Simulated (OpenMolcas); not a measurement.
# One shape, several levels: SiH3Br (SMILES [SiH3]Br)

We compute a comparison of 6 runs (HF/STO-3G, HF/3-21G, M06-2X/def2-TZVP, PBE0/def2-TZVP, r2SCAN/def2-TZVP, CCSD(T)/def2-TZVP) of SiH3Br. 

The calculation is run with OpenMolcas 26.06.

1 further run of the same task is left out (set aside as unsound or not needed).

**What is known from experiment.**

All values here refer to gaseous SiH₃Br and are taken from reference compilations.

Microwave spectroscopy gives the Si–Br bond length. One compilation lists 2.210 Å [4]; another lists 2.209 Å [3], an old value that is labelled as an equilibrium length but is probably an effective one. An effective length includes zero-point motion and would normally exceed the minimum-energy distance by a few thousandths of an ångström, more than the difference between the two entries.

Four of the molecule's six fundamentals, all from vibrational spectroscopy, are given here. The two Si–H stretches nearly coincide, with the symmetric ν₁ (a₁) at 2200 cm⁻¹ and the degenerate ν₄ (e) at 2196 cm⁻¹ [2]. The symmetric SiH₃ deformation ν₂ (a₁) lies at 930 cm⁻¹, and the Si–Br stretch ν₃ (a₁) at 430 cm⁻¹ [2]. These are observed transitions, not harmonic frequencies. Anharmonicity matters most for the Si–H stretches, whose harmonic wavenumbers lie higher by roughly 80 cm⁻¹, far more than the separation of ν₁ and ν₄.

Gas-phase measurement of the electric dipole moment gives a total of 1.33 ± 0.03 D [1].

Photoelectron spectroscopy of the gas gives a Si 2p binding energy of 108.0 eV [5], quoted as one energy for the 2p level as a whole.

Sources

[1] a printed reference work, on gas-phase electric dipole moments of inorganic molecules
[2] a printed reference work, on vibrational frequencies of small polyatomic molecules
[3] a printed reference work, on microwave rotational spectra and molecular bond lengths
[4] a printed reference work, on gas-phase molecular structures of inorganic molecules
[5] a printed reference work, on core-level binding energies from photoelectron spectroscopy

The runs below aren't set against these values.

### 1 The structure to begin with

SiH3Br: 5 atoms, total charge 0, spin state singlet. SMILES: `[SiH3]Br`. The Si1–H4 distance was set to 1.925 Å, away from the relaxed value.

Bond lengths: Si1–Br2 2.219 Å, Si1–H3 1.481 Å, Si1–H5 1.481 Å. Angles: Br2–Si1–H3 108.4°, Br2–Si1–H5 108.4°, H3–Si1–H5 110.5°. A long bond or contact: Si1–H4 1.925 Å.

### 2 A single-point energy at HF/STO-3G (run 1)

run.input

```
&GATEWAY
BasLib = $CurrDir
BasisSet
Si.STO-3G....
Si1 -0.003994 0.292314 0.304465 angstrom
End of Basis
BasisSet
Br.STO-3G....
Br2 1.996446 -0.468916 0.890935 angstrom
End of Basis
BasisSet
H.STO-3G....
H3 -0.921124 0.131044 1.455535 angstrom
H4 -0.625550 -0.731350 -1.202270 angstrom
H5 0.127916 1.721774 -0.057925 angstrom
End of Basis
&SEWARD
&SCF
Thresholds = 1e-10 1e-07 1e-07 1e-05
PrOrbitals = 0
```

The basis set STO-3G is read from a file made from the Basis Set Exchange's data (not shown).

The run is started by

```
export MOLCAS_MEM=1860
pymolcas run.input > run.log
```

Standard output:

```text
--- Start Module: gateway ---
[...]
--- Stop Module: gateway /rc=_RC_ALL_IS_WELL_ ---
--- Start Module: seward ---
[...]
      Basis functions           30
--- Stop Module: seward /rc=_RC_ALL_IS_WELL_ ---
--- Start Module: scf ---
[...]
       Convergence after   9 Iterations
[...]
::    Total SCF energy                              -2831.9736916964
[...]
      Total spin, S                                     0.0000000000
[...]
      Total electronic charge=   52.000000
      Total            charge=   -0.000000
[...]
      Dipole Moment (debye):
      Origin of the operator (angstrom)=    1.4194   -0.2520    0.7189
                   X= -1.9161E+00               Y=  9.3156E-01               Z= -3.4897E-01           Total=  2.1589E+00
      Quadrupole Moment (debye*angstrom):
[...]
--- Stop Module: scf /rc=_RC_ALL_IS_WELL_ ---
[...]
```

Wall time 1.8 s (1 thread of Arm Neoverse V1, shared host); peak memory 0.37 GiB.

### 3 The energy at HF/3-21G (run 2)

run.inp

```
* BrH3Si Hartree-Fock
>>> EXPORT MOLCAS_PRINT=2
&GATEWAY
BASLIB
$CurrDir
COORD
5
bohr
Si    -0.00754757     0.55239340     0.57535546
Br     3.77273616    -0.88612282     1.68362314
H     -1.74067209     0.24763727     2.75056251
H     -1.18211818    -1.38205120    -2.27196103
H      0.24172621     3.25368131    -0.10946239
BASIS
3-21G
GROUP
NoSym
&SEWARD
&SCF
THRESHOLDS
1e-10 1e-07 1e-07 1e-05
PRORBITALS
1
```

The basis set 3-21G is read from a file made from the Basis Set Exchange's data (not shown).

The run is started by

```
export MOLCAS_MEM=1860
pymolcas run.inp > run.log
```

Standard output:

```text
--- Start Module: gateway ---
[...]
--- Stop Module: gateway /rc=_RC_ALL_IS_WELL_ ---
--- Start Module: seward ---
[...]
      Basis functions           41
--- Stop Module: seward /rc=_RC_ALL_IS_WELL_ ---
--- Start Module: scf ---
[...]
       Convergence after  10 Iterations
[...]
::    Total SCF energy                              -2849.1581444304
[...]
      Total spin, S                                     0.0000000000
[...]
      Total electronic charge=   52.000000
      Total            charge=   -0.000000
[...]
      Dipole Moment (debye):
      Origin of the operator (angstrom)=    1.4194   -0.2520    0.7189
                   X= -1.7170E+00               Y=  1.0730E+00               Z= -6.2314E-02           Total=  2.0257E+00
      Quadrupole Moment (debye*angstrom):
[...]
--- Stop Module: scf /rc=_RC_ALL_IS_WELL_ ---
[...]
```

Run time: 1.9 s. Hardware: 1 thread of Arm Neoverse V1, shared host; peak memory 0.37 GiB.

Run 3 isn't shown in full; the table further down has it.

### 4 The energy at PBE0/def2-TZVP (run 4)

job.input

```
* BrH3Si Kohn-Sham DFT

&gateway
 baslib = $CurrDir
 coord
 5
 angstrom
 Si      -0.003994       0.292314       0.304465
 Br       1.996446      -0.468916       0.890935
 H       -0.921124       0.131044       1.455535
 H       -0.625550      -0.731350      -1.202270
 H        0.127916       1.721774      -0.057925
 basis = def2-TZVP
 group = NoSym

&seward
 gridinput
 Grid=UltraFine
 End of Grid

&scf
 ksdft = PBE0
 thresholds = 1e-10 1e-07 1e-07 1e-05
 prorbitals = 1
```

The basis set def2-TZVP is read from a file made from the Basis Set Exchange's data (not shown).

The run is started by

```
export MOLCAS_MEM=1860
pymolcas job.input > job.log
```

Standard output:

```text
--- Start Module: gateway ---
[...]
--- Stop Module: gateway /rc=_RC_ALL_IS_WELL_ ---
--- Start Module: seward ---
[...]
      Basis functions          103
--- Stop Module: seward /rc=_RC_ALL_IS_WELL_ ---
[...]
--- Start Module: scf ---
[...]
       Convergence after  12 Iterations
[...]
::    Total KS-DFT energy                           -2865.0347482542
[...]
      Total spin, S                                     0.0000000000
[...]
      Total electronic charge=   52.000000
      Total            charge=   -0.000000
[...]
      Dipole Moment (debye):
      Origin of the operator (angstrom)=    1.4194   -0.2520    0.7189
                   X= -8.4783E-01               Y=  7.1050E-01               Z=  1.5910E-01           Total=  1.1176E+00
      Quadrupole Moment (debye*angstrom):
[...]
--- Stop Module: scf /rc=_RC_ALL_IS_WELL_ ---
[...]
```

It took 23 s on 1 thread of Arm Neoverse V1, shared host; peak memory 0.58 GiB.

Run 5 isn't shown in full; the table further down has it.

### 5 A single-point energy at CCSD(T)/def2-TZVP (Cholesky decomposition) (run 6)

mol.inp

```
* BrH3Si CCSD(T)

&GATEWAY
 BASLIB
 $CurrDir
 BASISSET
 Si.def2-TZVP....
 Si1 -0.003994 0.292314 0.304465 angstrom
 End of Basis
 BASISSET
 Br.def2-TZVP....
 Br2 1.996446 -0.468916 0.890935 angstrom
 End of Basis
 BASISSET
 H.def2-TZVP....
 H3 -0.921124 0.131044 1.455535 angstrom
 H4 -0.625550 -0.731350 -1.202270 angstrom
 H5 0.127916 1.721774 -0.057925 angstrom
 End of Basis

&SEWARD
 HIGH

&SCF
 THRESHOLDS
 1e-10 1e-07 1e-07 1e-05
 PRORBITALS
 1 2

&CHCC
 FROZEN
 14
 THRESHOLD
 1e-08
 MAXITERATIONS
 80

&CHT3
 FROZEN
 14
```

The basis set def2-TZVP is read from a file made from the Basis Set Exchange's data (not shown).

The run is started by

```
export MOLCAS_MEM=1860
pymolcas mol.inp > mol.log
```

Standard output:

```text
--- Start Module: gateway ---
[...]
--- Stop Module: gateway /rc=_RC_ALL_IS_WELL_ ---
[...]
      Basis functions          103
[...]
       Convergence after  14 Iterations
[...]
::    Total SCF energy                              -2863.1060333782
[...]
      Total spin, S                                     0.0000000000
[...]
      Total electronic charge=   52.000000
      Total            charge=   -0.000000
[...]
      Dipole Moment (debye):
      Origin of the operator (angstrom)=    1.4194   -0.2520    0.7189
                   X= -9.8676E-01               Y=  8.5749E-01               Z=  2.1731E-01           Total=  1.3252E+00
      Quadrupole Moment (debye*angstrom):
[...]
--- Start Module: chcc ---
[...]
--- Stop Module: chcc /rc=_RC_ALL_IS_WELL_ ---
[...]
--- Start Module: cht3 ---
[...]
--- Stop Module: cht3 /rc=_RC_ALL_IS_WELL_ ---
[...]
```

Wall time 5.2 min (1 thread of Arm Neoverse V1, shared host); peak memory 0.15 GiB.

### 6 The series

| run | level | integration grid | integral approximation | energy (Eh) | dipole moment (D) of the reference | HOMO energy (eV) | LUMO energy (eV) | wall time |
| --- | --- | --- | --- | --- | --- | --- | --- | --- |
| 1 | HF/STO-3G | – | none | -2831.973692 | 2.16 | -8.12 | 7.64 | 1.8 s |
| 2 | HF/3-21G | – | none | -2849.158144 | 2.03 | -10.87 | 2.92 | 1.9 s |
| 3 | M06-2X/def2-TZVP | UltraFine | none | -2865.466199 | 1.24 | -9.37 | 0.16 | 33 s |
| 4 | PBE0/def2-TZVP | UltraFine | none | -2865.034748 | 1.12 | -8.29 | -0.74 | 23 s |
| 5 | r2SCAN/def2-TZVP | UltraFine | none | -2865.414349 | 1.08 | -7.40 | -1.35 | 33 s |
| 6 | CCSD(T)/def2-TZVP (Cholesky decomposition) | – | CD high | -2863.548377 | 1.33 | -11.08 | 2.58 | 5.2 min |

### 7 Outcome

| quantity | value |
| --- | --- |
| run 6: total energy | -2863.54838 Eh |
| run 6: dipole moment (mean-field density) | 1.33 D |
| run 6: HOMO energy (Hartree–Fock orbitals) | -11.08 eV |
| run 6: LUMO energy (Hartree–Fock orbitals) | 2.58 eV |
| run 6: HOMO–LUMO gap (Hartree–Fock orbitals) | 13.66 eV |
| run 6: correlation energy (14 core orbitals frozen) | -442.3 mEh |
| run 6: (T) correction | -14.06 mEh |

What this shows: Over runs 1, 2, 3, 4, 5 the dipole moment (its size) runs from 1.08 D (r2SCAN/def2-TZVP) to 2.16 D (HF/STO-3G). The two ends differ in method and basis. Over runs 1, 2, 3, 4, 5 the HOMO–LUMO gap runs from 6.05 eV (r2SCAN/def2-TZVP) to 15.76 eV (HF/STO-3G). Totals of different functionals can't be ranked against each other. In run 1 the basis is minimal, so the values are rough. All runs together took 6.8 min, the longest 5.2 min.
